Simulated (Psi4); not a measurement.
# triplet InCl: levels of theory compared

We compute a comparison of 5 runs (UHF/3-21G, U-wB97X-V/def2-TZVPPD, UDSD-PBEP86/def2-TZVPPD, UHSE06/def2-TZVPPD, UTPSSh/def2-TZVPPD) of triplet InCl. 

Program for the calculation: Psi4 1.11.

2 further runs of the same task are left out: 2 set aside as unsound or not needed.

**What is known from experiment.**

These values, all taken from reference works, describe free InCl in the gas phase, not solid indium(I) chloride. In the ¹Σ ground state the bond length is 2.4012 Å [4]. Microwave spectroscopy gives Bₑ = 0.1090580 cm⁻¹ for ¹¹⁵In³⁵Cl in the X ¹Σ⁺ state [3], which corresponds to the same bond length. The harmonic wavenumber ωₑ of that state, from electronic band spectra, is 317.4 cm⁻¹ [3], to be compared with a computed harmonic value. In the excited A ³Π₀⁺ state the bond is shorter and stiffer: band spectra give rₑ = 2.333 Å, Bₑ = 0.1155 cm⁻¹ and ωₑ = 340.3 cm⁻¹ [3].

The dissociation energy D₀ of ¹¹⁵In³⁵Cl is given as 428 kJ/mol [1] and, from thermochemical data with spectroscopic evidence, as 4.44 eV [3], which is the same energy in other units. Another compilation gives 435 kJ/mol for the bond strength [2]. The difference of 7 kJ/mol is smaller than the effect of spin-orbit coupling, which lowers the separated atoms, chiefly indium, more than the molecule. A calculation that omits it overestimates the dissociation energy by roughly 20 kJ/mol (0.2 eV), before any other error.

The first ionisation energy is listed as 9.51 eV, a value that its source marks as less certain [6], while photoelectron spectroscopy gives a vertical value of 9.75 eV [3]. The latter is the one to set beside an energy difference computed at the geometry of the neutral molecule. In the ultraviolet, molecular absorption spectrometry uses a wavelength of 267.2 nm [5].

Microwave spectroscopy gives nuclear quadrupole coupling constants e²Qq of −657 MHz at indium and −13.7 MHz at chlorine [7]. A second compilation lists 657.48 MHz for ¹¹⁵In [8], which matches the microwave result in magnitude but not in sign, and is best read as a magnitude. The chlorine coupling is far weaker than in a free chlorine atom, as expected for a strongly ionic bond.

Sources

[1] a printed reference work, on Group 13 diatomic hydrides and halides
[2] a printed reference work, on melting points, boiling points and bond dissociation energies
[3] a printed reference work, on spectroscopic constants of diatomic indium halides
[4] a printed reference work, on bond properties of heteronuclear diatomic molecules
[5] a printed reference work, on molecular absorption spectrometry of diatomic metal halides
[6] a printed reference work, on gas-phase ionization energies and ion thermochemistry of chlorine compounds
[7] a printed reference work, on nuclear quadrupole coupling in group III compounds
[8] a printed reference work, on nuclear quadrupole resonance data for metal compounds

This is context; the session makes no direct comparison.

### 1 The structure to begin with

InCl: 2 atoms, total charge 0, spin state triplet. SMILES of the parent species: `[Cl][In]`. Geometry: relaxed at PBE0-D4/def2-TZVP. That shape belongs to the parent species and isn't relaxed for this state.

Bond lengths: Cl1–In2 2.414 Å.

### 2 Energy and forces at UHF/3-21G (run 1)

clin.in

```
memory 2200 MB

molecule {
  0 3
  Cl     0.000000     0.000000    -0.013930
  In     0.000000     0.000000     2.399590
  symmetry c1
}

set reference uhf
set puream true
set e_convergence 1e-09
set d_convergence 1e-08
set scf_type pk
set maxiter 100

E, wfn = gradient('scf/3-21G', return_wfn=True)
```

Started as:

```console
$ psi4 -i clin.in -o clin.out -n 1
```

clin.out:

```text
[...]
  Running in c1 symmetry.
[...]
  Nuclear repulsion =  182.639719781940897
[...]
  Multiplicity = 3
[...]
  Nalpha       = 34
  Nbeta        = 32
[...]
    Number of basis functions: 44
[...]
   @UHF iter   1: -6171.80697556153336   -3.67814e+00   1.17768e-02 ADIIS/DIIS
[...]
   @UHF iter  12: -6172.03581665253114    0.00000e+00   4.24142e-09 DIIS
[...]
   @S^2 Observed:                2.003324819E+00
[...]
  @UHF Final Energy: -6172.03581665253114
   => Energetics <=
    Nuclear Repulsion Energy =            182.6397197819408973
    One-Electron Energy =               -8889.3800998333808820
    Two-Electron Energy =                2534.7045633989091584
    Total Energy =                      -6172.0358166525311390
  UHF NO Occupations:
  HONO-2 :   32  A 1.9989620
  HONO-1 :   33  A 1.0000000
[...]
 Multipole Moments:
 ------------------------------------------------------------------------------------
     Multipole            Electronic (a.u.)      Nuclear  (a.u.)        Total (a.u.)
 ------------------------------------------------------------------------------------
 L = 1.  Multiply by 2.5417464519 to convert [e a0] to [Debye]
 Dipole X            :          0.0000000            0.0000000            0.0000000
 Dipole Y            :         -0.0000000            0.0000000           -0.0000000
 Dipole Z            :          9.2053624           -7.3003419            1.9050206
 Magnitude           :                                                    1.9050206
[...]
  -Total Gradient:
     Atom            X                  Y                   Z
    ------   -----------------  -----------------  -----------------
       1       -0.000000000000     0.000000000000     0.006095410113
       2        0.000000000000    -0.000000000000    -0.006095409601
[...]
```

It took 3 s on 1 thread of Intel Xeon Platinum 8259CL at 2.50GHz (Skylake/Cascade Lake), shared host; peak memory 0.19 GiB.

### 3 The energy at U-wB97X-V/def2-TZVPPD (core potential) (run 2)

clin.xyz

```xyz
2
ClIn
Cl     0.000000     0.000000    -0.013930
In     0.000000     0.000000     2.399590
```

job.py

```python
import psi4

psi4.set_memory('2200 MB')
psi4.set_num_threads(1)
psi4.core.set_output_file('run.log', False)

with open('clin.xyz') as f:
    atoms = ''.join(f.readlines()[2:])
mol = psi4.geometry('0 3\n' + atoms + 'symmetry c1\nno_reorient\nno_com')

psi4.set_options({
    'basis': 'def2-TZVPPD',
    'reference': 'uks',
    'puream': True,
    'e_convergence': 1e-09,
    'd_convergence': 1e-08,
    'scf_type': 'pk',
    'dft_radial_points': 99,
    'dft_spherical_points': 590,
    'maxiter': 100,
})

E, wfn = psi4.energy("wb97x-v", molecule=mol, return_wfn=True)
print(f'wb97x-v energy: {E:.10f} Eh')
```

Started as:

```console
$ python job.py
```

run.log:

```text
[...]
    !!!  WARNING: ECP capability is in beta. Please check occupations closely.  !!!
[...]
  Running in c1 symmetry.
[...]
  Nuclear repulsion =   78.274165620831809
[...]
  Multiplicity = 3
[...]
  Nalpha       = 20
  Nbeta        = 18
[...]
    Number of basis functions: 107
[...]
   @UKS iter   1:  -650.09605387925546   -9.31545e-01   4.93395e-03 ADIIS/DIIS
[...]
   @UKS iter  13:  -650.20530302697637   -8.07177e-12   4.33976e-09 DIIS
[...]
   @S^2 Observed:                2.007661366E+00
[...]
  @UKS Final Energy:  -650.20530302697637
   => Energetics <=
    Nuclear Repulsion Energy =             78.2741656208318091
    One-Electron Energy =               -1126.1362084445813707
    Two-Electron Energy =                 430.2455103898133757
    DFT Exchange-Correlation Energy =     -32.7412458418004775
    Empirical Dispersion Energy =           0.0000000000000000
    VV10 Nonlocal Energy =                  0.1524752487603538
    Total Energy =                       -650.2053030269763667
[...]
 Multipole Moments:
 ------------------------------------------------------------------------------------
     Multipole            Electronic (a.u.)      Nuclear  (a.u.)        Total (a.u.)
 ------------------------------------------------------------------------------------
 L = 1.  Multiply by 2.5417464519 to convert [e a0] to [Debye]
 Dipole X            :          0.0000001            0.0000000            0.0000001
 Dipole Y            :          0.0000002            0.0000000            0.0000002
 Dipole Z            :        -93.7604804           94.7784201            1.0179397
 Magnitude           :                                                    1.0179397
[...]
```

On the terminal:

```text
wb97x-v energy: -650.2053030270 Eh
```

Wall time 32 s (1 thread of Intel Xeon Platinum 8259CL at 2.50GHz (Skylake/Cascade Lake), shared host); peak memory 0.87 GiB.

Runs 3 to 4 aren't shown in full; the table further down has their settings and results.

### 4 Energy and forces at UTPSSh/def2-TZVPPD (core potential) (run 5)

clin.xyz is that of step 3.

clin.py

```python
import psi4

psi4.set_memory(2200000000)
psi4.set_num_threads(1)
psi4.core.set_output_file('clin.out', False)

with open('clin.xyz') as f:
    atoms = ''.join(f.readlines()[2:])
m = psi4.geometry('0 3\n' + atoms + 'symmetry c1')

options = {'reference': 'uks', 'puream': True, 'e_convergence': 1e-09, 'd_convergence': 1e-08, 'scf_type': 'pk', 'dft_radial_points': 99, 'dft_spherical_points': 590, 'maxiter': 100}
psi4.set_options(options)

energy_value, wavefunction = psi4.gradient('tpssh/def2-TZVPPD', molecule=m, return_wfn=True)
psi4.oeprop(wavefunction, 'QUADRUPOLE', 'DIPOLE', 'MULLIKEN_CHARGES', title='TPSSH')
print('gradient / Eh bohr^-1')
print(energy_value.np.round(6))
print(f'energy = {wavefunction.energy():.10f} Eh')
```

Started as:

```console
$ python clin.py
```

clin.out:

```text
[...]
    !!!  WARNING: ECP capability is in beta. Please check occupations closely.  !!!
[...]
  Running in c1 symmetry.
[...]
  Nuclear repulsion =   78.274165620831809
[...]
  Multiplicity = 3
[...]
  Nalpha       = 20
  Nbeta        = 18
[...]
    Number of basis functions: 107
[...]
   @UKS iter   1:  -650.04305093167363   -5.70724e-01   6.41063e-03 DIIS/ADIIS
[...]
   @UKS iter  12:  -650.24968139554471   -4.43379e-12   2.84597e-09 DIIS
[...]
   @S^2 Observed:                2.003913412E+00
[...]
  @UKS Final Energy:  -650.24968139554471
   => Energetics <=
    Nuclear Repulsion Energy =             78.2741656208318091
    One-Electron Energy =               -1126.1037447429744134
    Two-Electron Energy =                 438.1443404843121812
    DFT Exchange-Correlation Energy =     -40.5644427577142608
    Empirical Dispersion Energy =           0.0000000000000000
    VV10 Nonlocal Energy =                  0.0000000000000000
    Total Energy =                       -650.2496813955447124
[...]
  -Total Gradient:
     Atom            X                  Y                   Z
    ------   -----------------  -----------------  -----------------
       1        0.000000002237     0.000000002989    -0.006988983504
       2       -0.000000002237    -0.000000002989     0.006996863506
[...]
  Mulliken Charges: (a.u.)
   Center  Symbol    Alpha    Beta     Spin     Total
       1    CL     8.81340  8.53254  0.28086 -0.34594
       2    IN    11.18660  9.46746  1.71914  0.34594
   Total alpha = 20.00000, Total beta = 18.00000, Total charge = -0.00000
```

Standard output:

```text
gradient / Eh bohr^-1
[[ 0.        0.       -0.006989]
 [-0.       -0.        0.006997]]
energy = -650.2496813955 Eh
```

It took 44 s on 1 thread of Intel Xeon Platinum 8259CL at 2.50GHz (Skylake/Cascade Lake), shared host; peak memory 0.83 GiB.

### 5 The series

| run | level | task | core potential | energy (Eh) | dipole moment (D) | HOMO energy (eV) | LUMO energy (eV) | wall time |
| --- | --- | --- | --- | --- | --- | --- | --- | --- |
| 1 | UHF/3-21G | gradient | none | -6172.035817 | 4.84 | -6.39 | -1.60 | 3 s |
| 2 | U-wB97X-V/def2-TZVPPD (core potential) | energy | def2 | -650.205303 | 2.59 | -6.05 | -3.52 | 32 s |
| 3 | UDSD-PBEP86/def2-TZVPPD (core potential, density fitting for correlation) | energy | def2 | -649.628046 | – | -5.67 | -3.30 | 13 s |
| 4 | UHSE06/def2-TZVPPD (core potential) | gradient | def2 | -650.171136 | 2.28 | -3.75 | – | 48 s |
| 5 | UTPSSh/def2-TZVPPD (core potential) | gradient | def2 | -650.249681 | 2.22 | -3.68 | – | 44 s |

### 6 Results

```
                                 quantity          value
                      run 5: total energy  -650.24968 Eh
                     run 5: dipole moment         2.22 D
run 5: HOMO energy (highest over α and β)       -3.68 eV
                              run 5: ⟨S²⟩          2.004
          run 5: largest force on an atom     0.360 eV/Å
```

**Reading.** Over runs 1, 2, 4, 5 the dipole moment (its size) runs from 2.22 D (UTPSSh/def2-TZVPPD) to 4.84 D (UHF/3-21G). The two ends differ in method and basis and core potential. Totals of different functionals can't be ranked against each other. Some runs of one species differ in core potentials or relativity; totals across that change don't compare. In run 1 relativity is left out where basis or elements ask for it. All runs together took 2.3 min, the longest 48 s.
